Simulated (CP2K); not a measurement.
# AM1 run of C3H9N (trimethylamine)

Aim: the energy change on altering one bond length of C3H9N (trimethylamine) at AM1, from 2 runs. 

The results are computed with CP2K 2026.2.

1 further run of the same task is left out (set aside as unsound or not needed).

**Experimental background.**

Trimethylamine, N(CH₃)₃: measured properties of the free molecule

In trimethylamine three methyl groups are joined to nitrogen by single bonds in a pyramid, with a lone pair at the apex. All the values below are compiled ones from reference works. For the skeleton, a C–N length of 1.47 Å and a C–N–C angle of 109° are given [6]; both are old, rounded values, and later work gives a slightly shorter bond and an angle of about 111°, so they are no test of a computed geometry.

The pyramid leaves a small total dipole moment, 0.612 D [2]. The first electron is removed from the lone pair, with an adiabatic ionization energy of 7.82 eV and a vertical one of 8.53 eV [1]. The difference of 0.71 eV reflects the flattening of the pyramid in the cation, so a calculation at the fixed neutral geometry belongs beside the vertical value only.

The methyl protons give an NMR shift of 2.1 ppm [5], suited to a coarse comparison.

For the gas at 298.15 K, the formation enthalpy from the elements is −5.81 kcal/mol and the standard entropy 68.6 cal/(mol K) [3]. Combustion of the gas to CO₂, N₂ and liquid water has an enthalpy of −2443.1 kJ/mol [4]. With the usual formation enthalpies of CO₂ and water, this leads to a formation enthalpy less negative than the listed one, which is an older value, by about 0.6 kJ/mol.

Sources

[1] a printed reference work, on ionization energies and electron affinities of organic molecules
[2] a printed reference work, on electric dipole moments of carbon-containing molecules
[3] a printed reference work, on physical properties and handling of methylamines
[4] a printed reference work, on combustion and vaporisation enthalpies of simple compounds
[5] a printed reference work, on proton NMR shifts, units and azeotrope tables
[6] a printed reference work, on structures of covalent nitrogen compounds and metal amides

The runs below aren't set against these values.

## 1. The system as given

C3H9N has 13 atoms, charge 0, and is taken as a singlet. SMILES: `CN(C)C`. The coordinates come from a GFN2-xTB relaxation.

Bond lengths: C1–N2 1.448 Å, N2–C3 1.448 Å, N2–C4 1.447 Å, C1–H5 1.089 Å, C1–H6 1.089 Å, C1–H7 1.102 Å, C3–H8 1.089 Å, C3–H9 1.102 Å, C3–H10 1.089 Å, C4–H11 1.089 Å, C4–H12 1.089 Å, C4–H13 1.103 Å. Some angles: C1–N2–C3 111.3°, C1–N2–C4 111.3°, C3–N2–C4 111.3°, N2–C1–H5 109.1°, N2–C1–H6 109.2°, N2–C1–H7 112.8°, N2–C3–H8 109.1°, N2–C3–H9 112.8°, N2–C3–H10 109.1°, N2–C4–H11 109.1°.

## 2. A single-point energy at AM1

Contents of molecule.inp:

```
&GLOBAL
  PROJECT molecule
  RUN_TYPE ENERGY
  PRINT_LEVEL MEDIUM
&END

&FORCE_EVAL
  METHOD Quickstep
  &DFT
    &QS
      METHOD AM1
      EPS_DEFAULT 1.0E-10
      &SE
        &COULOMB
          CUTOFF [angstrom] 50
          RC_RANGE [angstrom] 0
        &END
        &EXCHANGE
          CUTOFF [angstrom] 50
          RC_RANGE [angstrom] 0
        &END
      &END
    &END
    &POISSON
      PERIODIC NONE
      POISSON_SOLVER ANALYTIC
    &END
    &SCF
      SCF_GUESS ATOMIC
      EPS_SCF 1.0E-07
      MAX_SCF 80
      ADDED_MOS 8
      &DIAGONALIZATION
        ALGORITHM STANDARD
      &END
      &MIXING
        METHOD DIRECT_P_MIXING
        ALPHA 0.4
      &END
    &END
    &PRINT
      &MOMENTS
        PERIODIC F
        REFERENCE COM
        MAX_MOMENT 1
      &END
      &MO ON
        ENERGIES T
        OCCUPATION_NUMBERS T
        NDIGITS 6
        &EACH
          QS_SCF 0
        &END
        ADD_LAST NUMERIC
      &END
      &HIRSHFELD OFF
      &END
    &END
  &END
  &SUBSYS
    &CELL
      ABC 18.9 20 19.5
      PERIODIC NONE
    &END
    &COORD
      C     -0.519220     1.008330    -0.786380
      N     -0.423760    -0.035990     0.211390
      C      0.545690     0.299180     1.232730
      C     -0.128140    -1.315830    -0.394880
      H     -1.294980     0.746380    -1.504610
      H     -0.798210     1.942510    -0.300780
      H      0.425410     1.165210    -1.331820
      H      0.261210     1.240930     1.699610
      H      1.568270     0.399780     0.833760
      H      0.545800    -0.479840     1.993900
      H     -0.912500    -1.561970    -1.109830
      H     -0.110900    -2.082760     0.378220
      H      0.841340    -1.325930    -0.921310
    &END
    &TOPOLOGY
      &CENTER_COORDINATES
      &END
    &END
  &END
&END
```

On the command line:

```sh
$ OMP_NUM_THREADS=1 cp2k.psmp -i molecule.inp -o molecule.out
```

What it wrote:

```text
CP2K| version string:                                       CP2K version 2026.2
[...]
 GLOBAL| Method name                                                        CP2K
[...]
 GLOBAL| Run type                                                         ENERGY
[...]
                             - Atoms:                                         13
[...]
                             - Spherical basis functions:                     25
[...]
 Number of electrons:                                                         26
[...]
     1 P_Mix/Diag. 0.40E+00    0.0     0.76238628       -18.2129422495 -1.82E+01
[...]
    17 DIIS/Diag.  0.20E-07    0.0     0.00000003       -26.2688630036 -7.82E-14
  *** SCF run converged in    17 steps ***
  Core-core repulsion energy [eV]:                           1904.13236998346156
  Core Hamiltonian energy [eV]:                             -1094.98914270600471
  Two-electron integral energy [eV]:                        -3047.91068388679969
  Electronic energy [eV]:                                   -2618.94448464940479
  Total energy [eV]:                                         -714.81211466594300
  Atomic reference energy [eV]:                               714.88879237048116
  Heat of formation [kcal/mol]:                                 1.76823001323796
[...]
 SE_DIPOLE| Moment [Debye]         -1.04146738      -0.08916372       0.51765257
 SE_DIPOLE| Derivative [a.u.]       0.00000000       0.00000000       0.00000000
 ENERGY| Total FORCE_EVAL ( QS ) energy [hartree]            -26.268863003588720
[...]
```

Run time: 0.88 s. Hardware: 1 thread of Intel Xeon 6975P-C (Granite Rapids), shared host; peak memory 0.19 GiB.

## 3. The distorted shape

Contents of calc.inp:

```
&GLOBAL
   PROJECT_NAME calc
   RUN_TYPE ENERGY
   PRINT_LEVEL MEDIUM
&END GLOBAL

&FORCE_EVAL
   METHOD QUICKSTEP
   &DFT
      &QS
         METHOD AM1
         EPS_DEFAULT 1.0E-10
         &SE
            &COULOMB
               CUTOFF [angstrom] 50
               RC_RANGE [angstrom] 0
            &END COULOMB
            &EXCHANGE
               CUTOFF [angstrom] 50
               RC_RANGE [angstrom] 0
            &END EXCHANGE
         &END SE
      &END QS
      &POISSON
         PERIODIC NONE
         POISSON_SOLVER ANALYTIC
      &END POISSON
      &SCF
         SCF_GUESS ATOMIC
         EPS_SCF 1.0E-07
         MAX_SCF 80
         ADDED_MOS 8
         &DIAGONALIZATION
            ALGORITHM STANDARD
         &END DIAGONALIZATION
         &MIXING
            METHOD DIRECT_P_MIXING
            ALPHA 0.4
         &END MIXING
      &END SCF
      &PRINT
         &MOMENTS
            PERIODIC F
            REFERENCE COM
            MAX_MOMENT 1
         &END MOMENTS
         &MO ON
            ENERGIES T
            OCCUPATION_NUMBERS T
            NDIGITS 6
            &EACH
               QS_SCF 0
            &END EACH
            ADD_LAST NUMERIC
         &END MO
         &HIRSHFELD OFF
         &END HIRSHFELD
      &END PRINT
   &END DFT
   &SUBSYS
      &CELL
         ABC 18.9 20 20
         PERIODIC NONE
      &END CELL
      &COORD
         C     -0.519286     1.475711    -1.243052
         N     -0.423826     0.431391    -0.245282
         C      0.545624     0.766561     0.776058
         C     -0.128206    -0.848449    -0.851552
         H     -1.295046     1.213761    -1.961282
         H     -0.798276     2.409891    -0.757452
         H      0.425344     1.632591    -1.788492
         H      0.261144     1.708311     1.242938
         H      1.568204     0.867161     0.377088
         H      0.545800    -0.479840     1.993900
         H     -0.912566    -1.094589    -1.566502
         H     -0.110966    -1.615379    -0.078452
         H      0.841274    -0.858549    -1.377982
      &END COORD
      &TOPOLOGY
         &CENTER_COORDINATES
         &END CENTER_COORDINATES
      &END TOPOLOGY
   &END SUBSYS
&END FORCE_EVAL
```

On the command line:

```sh
$ OMP_NUM_THREADS=1 cp2k.psmp -i calc.inp > calc.out 2>&1
```

What it wrote:

```text
CP2K| version string:                                       CP2K version 2026.2
[...]
 GLOBAL| Method name                                                        CP2K
[...]
 GLOBAL| Run type                                                         ENERGY
[...]
                             - Atoms:                                         13
[...]
                             - Spherical basis functions:                     25
[...]
 Number of electrons:                                                         26
[...]
     1 P_Mix/Diag. 0.40E+00    0.0     0.75952502       -18.3557255659 -1.84E+01
[...]
    17 DIIS/Diag.  0.40E-07    0.0     0.00000006       -26.1681650768 -2.56E-13
  *** SCF run converged in    17 steps ***
  Core-core repulsion energy [eV]:                           1877.22117897573662
  Core Hamiltonian energy [eV]:                             -1090.04921317703179
  Two-electron integral energy [eV]:                        -2998.48790105120543
  Electronic energy [eV]:                                   -2589.29316370263450
  Total energy [eV]:                                         -712.07198472689777
  Atomic reference energy [eV]:                               714.88879237048116
  Heat of formation [kcal/mol]:                                64.95713254465522
[...]
 SE_DIPOLE| Moment [Debye]         -1.02946703      -0.15589902       0.59660538
 SE_DIPOLE| Derivative [a.u.]       0.00000000       0.00000000       0.00000000
 ENERGY| Total FORCE_EVAL ( QS ) energy [hartree]            -26.168165076813303
[...]
```

Wall time 0.87 s (1 thread of Intel Xeon 6975P-C (Granite Rapids), shared host); peak memory 0.19 GiB.

## 4. What came out

Level: AM1.

| quantity | value |
| --- | --- |
| first shape: total energy | -26.26886 Eh |
| first shape: dipole moment | 1.17 D |
| first shape: HOMO energy | -9.31 eV |
| first shape: LUMO energy | 3.24 eV |
| first shape: HOMO–LUMO gap | 12.55 eV |
| first shape: heat of formation | 1.8 kcal/mol |
| distorted shape: total energy | -26.16817 Eh |
| distorted shape: dipole moment | 1.20 D |
| distorted shape: HOMO energy | -9.21 eV |
| distorted shape: LUMO energy | 1.09 eV |
| distorted shape: HOMO–LUMO gap | 10.30 eV |
| distorted shape: heat of formation | 65.0 kcal/mol |
| energy change with the C3–H10 bond stretched from 1.089 to 1.743 Å | 2.740 eV |

**Reading.** One bond (distorted shape) is far stretched, which a spin-restricted single reference describes badly. With the C3–H10 bond stretched from 1.089 to 1.743 Å the energy rises by 2.74 eV (264 kJ/mol). The first shape isn't relaxed at this level, so the change isn't measured from a minimum. A restricted reference can't describe the breaking bond well at this length.
